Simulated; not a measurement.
# PbO2: the cell at several levels of theory, part 2 of 2

Plane waves. The steps go on from the part before.

**3. r2SCAN: cell and atoms**

It starts from the cell of step 2.

input.yaml

```yaml
crystal:
  lattice:
    - [5.0824393467, 0.0, 0.0]
    - [0.0, 5.0824393467, 0.0]
    - [0.0, 0.0, 3.4408914616]
  atoms:
    - { symbol: Pb, position: [0.0, 0.0, 0.0] }
    - { symbol: Pb, position: [0.5, 0.5, 0.5] }
    - { symbol: O, position: [0.3079664346, 0.3079664346, 0.0] }
    - { symbol: O, position: [0.1920335654, 0.8079664346, 0.5] }
    - { symbol: O, position: [0.8079664346, 0.1920335654, 0.5] }
    - { symbol: O, position: [0.6920335654, 0.6920335654, 0.0] }
kpoints:
  mp_grid: { grid: [4, 4, 6] }
hamiltonian:
  xc: r2scan
scf:
  occupations: { method: fermi_dirac, width: 0.02 }
relax:
  f_tol: 0.005
  cell: {}
```

Run with:

```bash
> dft run input.yaml --threads 2 --pin off --max-ram 20275MiB --backend cpu --events-out ev --progress --plain --runs-dir out
```

Log:

```text
Engine: dft, x86_64-unknown-linux-gnu
Pseudopotentials: kind: paw
Pseudopotential: Pb, paw, valence charge 14, recommended cutoff 500 eV (meta_gga), Pb.paw
Pseudopotential: O, paw, valence charge 6, recommended cutoff 500 eV (meta_gga), O.paw
Functional definition: r2SCAN
  parameter k0 = 0.174
  parameter k1 = 0.065
  parameter a1 = 4.9479
  exchange = r2scan_x(k0 = k0, k1 = k1, a1 = a1)
  correlation = r2scan_c
Crystal: 6 atoms, lattice volume = 88.882 Å³
Basis set: ecut = 500 eV, 2265 PW (Γ), exchange–correlation on 160×160×108 points (64 copies of the dense FFT grid, shifted against one another)
Bands: 32, of which v1, the nominal top of the filled ones, is band 26 counted from 1 (25 counted from 0)
Symmetry: 16 space group operations
Space group: P42/mnm (ITA 136), of the structure as read, at distance tolerance 4.5e-5 Å
k-points: 24 of 96
Non-local potential: Pb, projectors of the file, l = 0: 2, l = 1: 2, l = 2: 2, l = 3: 2
Non-local potential: O, projectors of the file, l = 0: 2, l = 1: 2, l = 2: 1
PAW form: soft (Blöchl's): semilocal exchange-correlation on the pseudo side does not see the compensation charge
PAW frozen core: Pb, regenerated for the run's functional (the file was generated under x = pbe(κ = 0.804, μ = 0.2195149727645171), c = pbe(β = 0.06672455060314922))
PAW frozen core: O, regenerated for the run's functional (the file was generated under x = pbe(κ = 0.804, μ = 0.2195149727645171), c = pbe(β = 0.06672455060314922))
PAW one-centre angular grid: Pb, 590 points (default); XC on 160 Gauss nodes
PAW one-centre angular grid: O, 302 points (default); XC on 160 Gauss nodes
Initial density: superposition of atomic densities (neutral atoms: chi_scale 0, normalization atom), corrected by the library's trained network
Initial wavefunctions: pseudopotential atomic-orbital guess
Functional: x = r2scan, c = r2scan; τ floored in thin density (d = 2e-4 eV/Å³)
SCF iter   1: F=—  HF=-26111.284588 eV  |F-HF|=—  |Δ(HF+E_count)|=         —  Δρ=1.04e-2  dr2=4.97e-2  dr2_τ=1.51e-1  ethr=1.77e-3  ⟨swp⟩=7.0  Hψ=3644  notcnv=0
preconditioner: auto → Resta (q_TF=auto, 2.495 Å⁻¹)  ε∞=3.8  [insulator: Δε(μ)=0.163 eV  Ē_g=16.921 eV  σ=0.020 eV  W_gap=0.96  n_scr=22 (ndim 8)  ℏωp=28.4 eV  f_vac=0.069  D(μ)=0.06/eV (n_scr^D=0)  ε∞_Penn≈3.8]
SCF iter   2: F=—  HF=-26111.353701 eV  |F-HF|=—  |Δ(HF+E_count)|=   6.91e-2  Δρ=5.86e-3  dr2=1.72e-2  dr2_τ=6.01e-4  ethr=9.56e-5  ⟨swp⟩=3.1  Hψ=1742  notcnv=0  defer=40
SCF iter   3: F=—  HF=-26111.350903 eV  |F-HF|=—  |Δ(HF+E_count)|=   2.80e-3  Δρ=1.05e-3  dr2=7.58e-4  dr2_τ=8.44e-5  ethr=3.31e-5  ⟨swp⟩=2.9  Hψ=1393  notcnv=0  defer=16
automatic band count: iteration 3 solves 31 bands in place of 32: the levels show a gap, and the empty bands left out lie too high to hold charge; the band table lists the bands solved (type scf.n_extra_bands for more)
SCF iter   4: F=—  HF=-26111.351041 eV  |F-HF|=—  |Δ(HF+E_count)|=   1.38e-4  Δρ=5.59e-4  dr2=2.47e-4  dr2_τ=4.22e-5  ethr=1.46e-6  ⟨swp⟩=2.0  Hψ=1443  notcnv=0  defer=16
SCF iter   5: F=—  HF=-26111.351009 eV  |F-HF|=—  |Δ(HF+E_count)|=   3.19e-5  Δρ=1.54e-4  dr2=3.03e-5  dr2_τ=5.34e-7  ethr=4.75e-7  ⟨swp⟩=2.0  Hψ=981  notcnv=0  defer=16
SCF iter   6: F=—  HF=-26111.351010 eV  |F-HF|=—  |Δ(HF+E_count)|=   1.46e-6  Δρ=5.12e-5  dr2=2.00e-6  dr2_τ=1.03e-7  ethr=5.82e-8  ⟨swp⟩=2.8  Hψ=1401  notcnv=0  defer=16
SCF iter   7: F=—  HF=-26111.351010 eV  |F-HF|=—  |Δ(HF+E_count)|=   1.76e-8  Δρ=1.40e-5  dr2=1.84e-7  dr2_τ=1.07e-8  ethr=3.84e-9  ⟨swp⟩=2.6  Hψ=1445  notcnv=0  defer=16
SCF iter   8: F=-26111.351010 eV  HF=-26111.351010 eV  |F-HF|=4.18e-9  |Δ(HF+E_count)|=   9.63e-9  Δρ=2.98e-6  dr2=9.50e-9  dr2_τ=1.32e-10  ethr=1.92e-10  ⟨swp⟩=5.5  Hψ=2683  notcnv=0
SCF 1 converged in 8 iterations: F = -26111.351010 eV  dr2 = 9.50e-9
relax step   1: F+E_penalty+E_count = -26111.35101004 eV  Δ(F+E_penalty+E_count) = +0.000e0 eV  max|allowed force component| = 3.637e-2 eV/Å  Δτ_max = 0.0000 Å  P = -6.179 GPa  Ω = 88.882 Å³  (8 SCF iters, dr2 threshold 1.00e-7 eV, accepted)
Crystal: 6 atoms, lattice volume = 84.030 Å³
Basis set: ecut = 500 eV, 2105 PW (Γ), exchange–correlation on 160×160×108 points (64 copies of the dense FFT grid, shifted against one another)
Initial density: handed on by an earlier stage of this run
Initial wavefunctions: those handed on with the density
iter 1 solved again at ethr=8.72e-5 eV; its pass at ethr=3.10e-3 eV (dr2=4.54e-2 eV) is discarded
SCF iter   1: F=—  HF=-26111.295552 eV  |F-HF|=—  |Δ(HF+E_count)|=         —  Δρ=7.60e-3  dr2=4.26e-2  dr2_τ=1.16e-1  ethr=8.72e-5  ⟨swp⟩=2.0  Hψ=4723  notcnv=0
automatic band count: iteration 1 solves 30 bands in place of 32: the levels show a gap, and the empty bands left out lie too high to hold charge; the band table lists the bands solved (type scf.n_extra_bands for more)
preconditioner: auto → Resta (q_TF=auto, 2.519 Å⁻¹)  ε∞=4.4  [insulator: Δε(μ)=0.175 eV  Ē_g=15.877 eV  σ=0.020 eV  W_gap=0.96  n_scr=18 (ndim 8)  ℏωp=29.2 eV  f_vac=0.043  D(μ)=0.06/eV (n_scr^D=0)  ε∞_Penn≈4.4]
SCF iter   2: F=—  HF=-26111.432587 eV  |F-HF|=—  |Δ(HF+E_count)|=   1.37e-1  Δρ=3.85e-3  dr2=1.05e-2  dr2_τ=3.90e-4  ethr=8.20e-5  ⟨swp⟩=3.8  Hψ=1535  notcnv=0
SCF iter   3: F=—  HF=-26111.431390 eV  |F-HF|=—  |Δ(HF+E_count)|=   1.20e-3  Δρ=1.14e-3  dr2=6.71e-4  dr2_τ=9.10e-5  ethr=2.02e-5  ⟨swp⟩=3.3  Hψ=1386  notcnv=0
SCF iter   4: F=—  HF=-26111.431474 eV  |F-HF|=—  |Δ(HF+E_count)|=   8.41e-5  Δρ=5.16e-4  dr2=2.64e-4  dr2_τ=1.99e-5  ethr=1.29e-6  ⟨swp⟩=2.4  Hψ=1551  notcnv=0
SCF iter   5: F=—  HF=-26111.431439 eV  |F-HF|=—  |Δ(HF+E_count)|=   3.53e-5  Δρ=1.22e-4  dr2=1.71e-5  dr2_τ=1.50e-6  ethr=5.08e-7  ⟨swp⟩=2.0  Hψ=996  notcnv=0
SCF iter   6: F=—  HF=-26111.431441 eV  |F-HF|=—  |Δ(HF+E_count)|=   2.27e-6  Δρ=4.33e-5  dr2=2.35e-6  dr2_τ=9.48e-8  ethr=3.30e-8  ⟨swp⟩=2.0  Hψ=956  notcnv=0
SCF iter   7: F=-26111.431441 eV  HF=-26111.431441 eV  |F-HF|=3.45e-7  |Δ(HF+E_count)|=   8.42e-8  Δρ=2.34e-5  dr2=5.48e-7  dr2_τ=1.58e-8  ethr=1.15e-9  ⟨swp⟩=5.4  Hψ=2951  notcnv=0
SCF 2 converged in 7 iterations: F = -26111.431441 eV  dr2 = 5.48e-7
relax step   2: F+E_penalty+E_count = -26111.43144112 eV  Δ(F+E_penalty+E_count) = -8.043e-2 eV  max|allowed force component| = 5.731e-2 eV/Å  Δτ_max = 0.0019 Å  P = +1.435 GPa  Ω = 84.030 Å³  energy of the carried Pulay correction = +1.691e-3 eV  (7 SCF iters, dr2 threshold 6.00e-7 eV, accepted)
Crystal: 6 atoms, lattice volume = 84.810 Å³
Basis set: ecut = 500 eV, 2137 PW (Γ), exchange–correlation on 160×160×108 points (64 copies of the dense FFT grid, shifted against one another)
iter 1 solved again at ethr=3.37e-6 eV; its pass at ethr=3.10e-3 eV (dr2=1.75e-3 eV) is discarded
SCF iter   1: F=—  HF=-26111.431161 eV  |F-HF|=—  |Δ(HF+E_count)|=         —  Δρ=1.48e-3  dr2=1.59e-3  dr2_τ=3.68e-3  ethr=3.37e-6  ⟨swp⟩=2.5  Hψ=4241  notcnv=0
automatic band count: iteration 1 solves 30 bands in place of 32: the levels show a gap, and the empty bands left out lie too high to hold charge; the band table lists the bands solved (type scf.n_extra_bands for more)
preconditioner: auto → Resta (q_TF=auto, 2.515 Å⁻¹)  ε∞=4.4  [insulator: Δε(μ)=0.178 eV  Ē_g=15.750 eV  σ=0.020 eV  W_gap=0.97  n_scr=18 (ndim 8)  ℏωp=29.1 eV  f_vac=0.053  D(μ)=0.06/eV (n_scr^D=0)  ε∞_Penn≈4.4]
SCF iter   2: F=—  HF=-26111.435373 eV  |F-HF|=—  |Δ(HF+E_count)|=   4.21e-3  Δρ=7.08e-4  dr2=3.48e-4  dr2_τ=1.59e-5  ethr=3.06e-6  ⟨swp⟩=2.2  Hψ=1433  notcnv=0
SCF iter   3: F=—  HF=-26111.435325 eV  |F-HF|=—  |Δ(HF+E_count)|=   4.80e-5  Δρ=2.07e-4  dr2=2.10e-5  dr2_τ=2.87e-6  ethr=6.69e-7  ⟨swp⟩=2.9  Hψ=1302  notcnv=0
SCF iter   4: F=—  HF=-26111.435328 eV  |F-HF|=—  |Δ(HF+E_count)|=   3.53e-6  Δρ=9.35e-5  dr2=8.62e-6  dr2_τ=5.73e-7  ethr=4.03e-8  ⟨swp⟩=2.8  Hψ=1516  notcnv=0
SCF iter   5: F=-26111.435327 eV  HF=-26111.435327 eV  |F-HF|=1.24e-7  |Δ(HF+E_count)|=   1.40e-6  Δρ=2.30e-5  dr2=5.57e-7  dr2_τ=7.98e-8  ethr=1.15e-9  ⟨swp⟩=4.9  Hψ=3454  notcnv=0
SCF 3 converged in 5 iterations: F = -26111.435327 eV  dr2 = 5.57e-7
relax step   3: F+E_penalty+E_count = -26111.43532693 eV  Δ(F+E_penalty+E_count) = -3.886e-3 eV  max|allowed force component| = 3.384e-2 eV/Å  Δτ_max = 0.0002 Å  P = -0.107 GPa  Ω = 84.810 Å³  energy of the carried Pulay correction = +1.413e-3 eV  (5 SCF iters, dr2 threshold 6.00e-7 eV, accepted)
[... 10 lines left out ...]
relax step   4: F+E_penalty+E_count = -26111.43577720 eV  Δ(F+E_penalty+E_count) = -4.503e-4 eV  max|allowed force component| = 1.498e-2 eV/Å  Δτ_max = 0.0018 Å  P = -0.071 GPa  Ω = 84.748 Å³  energy of the carried Pulay correction = +1.435e-3 eV  (5 SCF iters, dr2 threshold 1.55e-7 eV, accepted)
[... 10 lines left out ...]
relax step   5: F+E_penalty+E_count = -26111.43608763 eV  Δ(F+E_penalty+E_count) = -3.104e-4 eV  max|allowed force component| = 3.202e-3 eV/Å  Δτ_max = 0.0012 Å  P = +0.027 GPa  Ω = 84.608 Å³  energy of the carried Pulay correction = +1.485e-3 eV  (5 SCF iters, dr2 threshold 7.87e-8 eV, accepted)
[... 11 lines left out ...]
relax step   6: F+E_penalty+E_count = -26111.43445004 eV  Δ(F+E_penalty+E_count) = +1.638e-3 eV  max|allowed force component| = 3.186e-3 eV/Å  Δτ_max = 0.0000 Å  P = +0.041 GPa  Ω = 84.608 Å³  stress off target by 6.14e-2 GPa  SCF on the basis re-selected at this cell (its energy is not comparable with the rows above)  (6 SCF iters)
[... 12 lines left out ...]
relax step   7: F+E_penalty+E_count = -26111.43445457 eV  Δ(F+E_penalty+E_count) = -4.530e-6 eV  max|allowed force component| = 1.312e-4 eV/Å  Δτ_max = 0.0003 Å  P = -0.000 GPa  Ω = 84.641 Å³  energy of the carried Pulay correction = -9.945e-6 eV  (5 SCF iters, dr2 threshold 9.42e-9 eV, accepted)
iter 1 solved again at ethr=8.76e-8 eV; its pass at ethr=3.10e-3 eV (dr2=4.56e-5 eV) is discarded
SCF iter   1: F=—  HF=-26111.434466 eV  |F-HF|=—  |Δ(HF+E_count)|=         —  Δρ=1.86e-5  dr2=9.27e-9  dr2_τ=3.70e-9  ethr=8.76e-8  ⟨swp⟩=4.0  Hψ=6071  notcnv=0
eigensolver tolerance schedule: the retry pair's looser diagonalisation over-reported the residual by 4915.23 of it (diagonalisation noise at 0.16 of the residual, at the tolerance the schedule requests for it); recorded, not acted on — ethr = c·dr2/N_el stays at c = 1.0e-1
preconditioner: auto → Resta (q_TF=auto, 2.516 Å⁻¹)  ε∞=3.8  [insulator: Δε(μ)=0.171 eV  Ē_g=17.253 eV  σ=0.020 eV  W_gap=0.96  n_scr=18 (ndim 8)  ℏωp=29.1 eV  f_vac=0.051  D(μ)=0.07/eV (n_scr^D=0)  ε∞_Penn≈3.8]
SCF iter   2: F=—  HF=-26111.434472 eV  |F-HF|=—  |Δ(HF+E_count)|=   6.04e-6  Δρ=9.46e-6  dr2=2.96e-9  dr2_τ=3.58e-8  ethr=1.78e-11  ⟨swp⟩=4.1  Hψ=2083  notcnv=0
SCF iter   3: F=—  HF=-26111.434472 eV  |F-HF|=—  |Δ(HF+E_count)|=   2.22e-7  Δρ=5.67e-7  dr2=2.49e-10  dr2_τ=4.87e-11  ethr=5.69e-12  ⟨swp⟩=2.0  Hψ=1390  notcnv=0
SCF iter   4: F=-26111.434472 eV  HF=-26111.434472 eV  |F-HF|=1.82e-11  |Δ(HF+E_count)|=  2.18e-11  Δρ=2.28e-7  dr2=3.56e-11  dr2_τ=6.95e-12  ethr=1.00e-12  ⟨swp⟩=6.0  Hψ=3164  notcnv=0
SCF 8 converged in 4 iterations: F = -26111.434472 eV  dr2 = 3.56e-11
relax step   8: F+E_penalty+E_count = -26111.43447202 eV  Δ(F+E_penalty+E_count) = -1.745e-5 eV  max|allowed force component| = 1.314e-4 eV/Å  Δτ_max = 0.0000 Å  P = -0.000 GPa  Ω = 84.641 Å³  stress off target by 1.32e-3 GPa  SCF on the basis re-selected at this cell (its energy is not comparable with the rows above)  (4 SCF iters)
basis re-selected at this cell: Δ(F+E_penalty+E_count) = -1.745e-5 eV, ΔP = -0.000 GPa vs the last step (what re-selecting the basis moved, of the pressure what is left beyond the Pulay correction that the steps carried, after the strain that the cell walked since its last selection, with what the two solves' SCF thresholds leave and, on support functions, any second-order correction that the steps lacked; it is no measure of the basis error at this ecutwfc). This SCF's stress stands 1.32e-3 GPa from its target on what of the cell is left free (relax.cell.stress_tol is 5.00e-2 GPa) and its largest allowed force component is 1.31e-4 eV/Å (relax.f_tol is 5.00e-3 eV/Å): within both
SCF converged after 4 iterations
Free energy (F): -26111.434472 eV
Harris-Foulkes:  -26111.434472 eV  (|F-HF|=1.82e-11)
Internal energy: -26111.434320 eV  (E = F + TS)
E sigma→0 (E₀):  -26111.434396 eV
Entropy (-TS):   -0.000152 eV (-0.025 meV/atom)
Fermi energy:    7.504503 eV
--- Per-component energies (eV) ---
  E_band       = -121.490415
  E_kinetic    = 1283.792135
  E_local      = -3432.733111  (includes V_loc(G=0)·N_el)
  E_nonlocal   = 905.362800
  E_hartree    = 1325.217187
  E_xc         = -696.903993
  E_vxc        = -695.142085  (∫ρ·V_xc dr)
  E_paw        = -21536.629532  (= ΣΔE_a)
  E_vpaw       = -879.987582  (= ΣTr[D̂ρ^β])
  E_aug_tail   = 0.004220  (compensation charges beyond the density's cutoff)
  E_vtau       = 46.778754  (kinetic-family band-sum trace: ∫τ·v_τ [+ j·A + Jᵃ·Aᵃ] dr)
  E_ewald      = -3961.347266
  E_core_change = 1.803241  (= ΣΔE_core)
  E_smearing   = -0.000152  (= −TS)
  E_closure    = -0.000000  (closes the sum)
  Σ components = -26111.434472   (vs F -26111.434472, Δ=0.00e0)
--- Forces (eV/Å), atoms counted from 1 ---
  atom   1  Pb     0.00000000    -0.00000000    -0.00000000
  atom   2  Pb    -0.00000000    -0.00000000     0.00000000
  atom   3  O     -0.00013138    -0.00013138     0.00000000
  atom   4  O      0.00013138    -0.00013138    -0.00000000
  atom   5  O     -0.00013138     0.00013138     0.00000000
  atom   6  O      0.00013138     0.00013138    -0.00000000
  max |Σ_I F_I| component: 3.16e-30 eV/Å
--- Stress (GPa, compression-positive) ---
        0.000028      -0.000000       0.000000
       -0.000000       0.000028       0.000000
        0.000000       0.000000      -0.001324
  P = ⅓ Tr σ = -0.0004 GPa (-0.004 kbar)
--- Relaxed structure (6 steps of the walk, 6 accepted, 2 SCFs on fresh bases) ---
  F+E_penalty+E_count = -26111.43447202 eV   max|allowed force component| = 1.314e-4 eV/Å   (the final SCF, on the basis selected at the relaxed cell)
  cell:  # Å, volume = 84.6410 Å³
    - [4.983846081053128, 1.3708425619574147e-34, -4.3868970052796384e-34]
    - [2.741685123914829e-35, 4.983846081053128, -6.031707272612624e-34]
    - [-7.61030637587936e-34, -4.083560793830064e-34, 3.4076223030747754]
  atoms:
    - { symbol: Pb, position: [-3.377617168974832e-20, 3.5553864936578346e-21, 5.144369938172568e-35] }
    - { symbol: Pb, position: [0.5, 0.5, 0.49999999999999994] }
    - { symbol: O, position: [0.30721281338957573, 0.30721281338957573, 2.2303587085042196e-34] }
    - { symbol: O, position: [0.1927871866104243, 0.8072128133895755, 0.49999999999999994] }
    - { symbol: O, position: [0.8072128133895755, 0.1927871866104243, 0.49999999999999994] }
    - { symbol: O, position: [0.6927871866104244, 0.6927871866104244, 4.749090824325633e-34] }
```

It took 21 s on 2 threads of AMD EPYC 7R13 (Zen 3), shared host; peak memory 0.79 GiB.

The path of the relaxation:

| step | energy change (meV/atom) | largest force (eV/Å) | pressure (GPa) | volume (Å³/atom) |
| --- | --- | --- | --- | --- |
| 1 | 0.0 | 0.0364 | -6.18 | 14.814 |
| 2 | -13.4 | 0.0573 | 1.43 | 14.005 |
| 3 | -14.1 | 0.0338 | -0.11 | 14.135 |
| 4 | -14.1 | 0.0150 | -0.07 | 14.125 |
| 5 | -14.2 | 0.0032 | 0.03 | 14.101 |
| 6 | -13.9 | 0.0032 | 0.04 | 14.101 |
| 7 | -13.9 | 0.0001 | 0.00 | 14.107 |
| 8 | -13.9 | 0.0001 | 0.00 | 14.107 |

Step 6 solves the same cell on a plane-wave basis chosen anew, so the energy can jump there without a move.

The table lists every geometry solved, with passes on a fresh basis, whose energies don't compare exactly with the rows above.

|  | before | after | change |
| --- | --- | --- | --- |
| a (Å) | 5.082 | 4.984 | -1.94 % |
| c (Å) | 3.441 | 3.408 | -0.97 % |
| volume (Å³/atom) | 14.814 | 14.107 | -4.77 % |
| shortest distance (Å) | 2.206 | 2.165 | -1.83 % |
| space group | P4_2/mnm | P4_2/mnm | same |

**4. All levels compared**

What follows sums up all 2 parts.

```
 level  a (Å)  c (Å)  volume (Å³/atom)  space group  SCF geometries
   PBE  5.082  3.441            14.814     P4_2/mnm               7
r2SCAN  4.984  3.408            14.107     P4_2/mnm               8
```

From the start to the first minimum the volume moved by +5.4 %. r2SCAN gives the smallest cell and PBE the largest; they differ by 5.0 % in volume, a mean of 1.6 % in length. The meshes differ: PBE 6×6×8, r2SCAN 4×4×6.
